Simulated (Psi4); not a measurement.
**HF/def2-TZVP (density fitting, core potential, sweep point 9) run of H2Te (SMILES [TeH2])**

Aim: energy and forces of H2Te. 

The calculation is run with Psi4 1.11.

2 further runs of the same task are left out: 2 set aside as unsound or not needed.

**What is known from experiment.**

Hydrogen telluride, H₂Te: measured properties of the free molecule

Q: How long is the Te–H bond?
A: Reference works give 1.653 Å for the gas, an r₀ value for the ground state from infrared spectroscopy [1], and 1.658 Å [5]. A third compiled figure, 169 pm [6], is old and too long; the usual length is about 1.66 Å. The two shorter values suit a general check of a computed geometry, but their 0.005 Å difference is not a fine test.

Q: What is the H–Te–H angle?
A: It is close to a right angle. Compiled values for the gas are 90.3° [2] and, for the r₀ structure, 90.2° [4]. An older value of 89.5 ± 1° [3] covers both within its uncertainty.

Q: What are the rotational constants?
A: For the ground vibrational level, a reference work lists A₀ = 6.248, B₀ = 6.097 and C₀ = 3.036 cm⁻¹ [4]. A₀ and B₀ differ by only 0.151 cm⁻¹, so the molecule is close to an oblate symmetric top.

Q: Where does the bending vibration lie?
A: The compiled value for ν₂ in the electronic ground state, X ¹A₁, is 860.79 cm⁻¹, from infrared spectroscopy of the gas [1]. This is an observed, anharmonic frequency; a calculated harmonic one should lie higher, by roughly 2 %.

Q: How much energy removes the first electron?
A: The first ionisation potential is 9.138 eV, a reference-work value taken from the limit of a Rydberg series in the ultraviolet absorption of the gas [1]. The matching calculated quantity is the energy difference between ion and molecule, not an orbital energy.

Sources

[1] a printed reference work, on molecular constants of electronic states of triatomic hydrides
[2] a printed reference work, on bond lengths and angles of gas-phase molecules
[3] a printed reference work, on bond angles and ionic crystal lattice energies
[4] a printed reference work, on rotational constants and geometry of small molecules
[5] a printed reference work, on equilibrium geometries of small hydride molecules
[6] a printed reference work, on bonding and hybridisation in main-group hydrides

The runs below aren't set against these values.

## (1) Starting point

H2Te: 3 atoms, total charge 0, spin state singlet. SMILES: `[TeH2]`. Geometry: relaxed at PBE0-D4/def2-TZVP.

Bond lengths: Te1–H2 1.656 Å, Te1–H3 1.656 Å. Angles: H2–Te1–H3 90.4°.

## (2) Energy and forces at HF/def2-TZVP (density fitting, core potential, sweep point 9)

Input file job.in:

```
memory 1600 mb

molecule system {
  Te     0.579000    -0.464000     0.259000
  H      0.251700     1.159200     0.266100
  H     -0.841600    -0.760100    -0.538300
  units angstrom
  symmetry c1
}

set basis def2-TZVP
set scf_type df
set diis false
set scf_initial_accelerator none
set maxiter 80

e = gradient('scf')
```

Run with:

```bash
psi4 job.in job.out -n 1
```

job.out:

```text
[...]
    !!!  WARNING: ECP capability is in beta. Please check occupations closely.  !!!
[...]
  Running in c1 symmetry.
[...]
  Nuclear repulsion =   15.565328682154320
[...]
  Multiplicity = 1
[...]
  Nalpha       = 13
  Nbeta        = 13
[...]
    Number of basis functions: 62
[...]
   @DF-RHF iter   1:  -267.99077622420270   -2.39034e+00   9.44743e-03
[...]
   @DF-RHF iter  23:  -268.15278772024277   -3.97904e-13   6.93245e-09
[...]
    Orbital Energies [Eh]
    ---------------------
    Doubly Occupied:
       1A     -7.121797     2A     -5.092705     3A     -5.088976
       4A     -5.082772     5A     -1.952997     6A     -1.949444
       7A     -1.942128     8A     -1.938128     9A     -1.938019
      10A     -0.830611    11A     -0.512021    12A     -0.444038
      13A     -0.325540
[...]
  @DF-RHF Final Energy:  -268.15278772024277
   => Energetics <=
    Nuclear Repulsion Energy =             15.5653286821543198
    One-Electron Energy =                -498.9978836843149566
    Two-Electron Energy =                 215.2797672819178842
    Total Energy =                       -268.1527877202427703
[...]
 Multipole Moments:
 ------------------------------------------------------------------------------------
     Multipole            Electronic (a.u.)      Nuclear  (a.u.)        Total (a.u.)
 ------------------------------------------------------------------------------------
 L = 1.  Multiply by 2.5417464519 to convert [e a0] to [Debye]
 Dipole X            :          2.8216000           -2.8980308           -0.0764308
 Dipole Y            :         -1.9664220            2.0196176            0.0531956
 Dipole Z            :          0.0000000           -0.0000000            0.0000000
 Magnitude           :                                                    0.0931206
[...]
  -Total Gradient:
     Atom            X                  Y                   Z
    ------   -----------------  -----------------  -----------------
       1        0.007123355553    -0.005008478406     0.000000001009
       2       -0.002470252696     0.004102178923     0.000000000300
       3       -0.004653102857     0.000906299483    -0.000000001309
[...]
```

Run time: 1.6 s. Hardware: 1 thread of Intel Xeon 6975P-C (Granite Rapids), shared host; peak memory 0.2 GiB.

## (3) Summary of results

Level: HF/def2-TZVP (density fitting, core potential, sweep point 9).

| quantity | value |
| --- | --- |
| total energy | -268.15279 Eh |
| dipole moment | 0.24 D |
| HOMO energy | -8.86 eV |
| LUMO energy | 2.31 eV |
| HOMO–LUMO gap | 11.17 eV |
| largest force on an atom | 0.448 eV/Å |

In words: The largest force is 0.45 eV/Å: the shape isn't a stationary point for this species at this level.
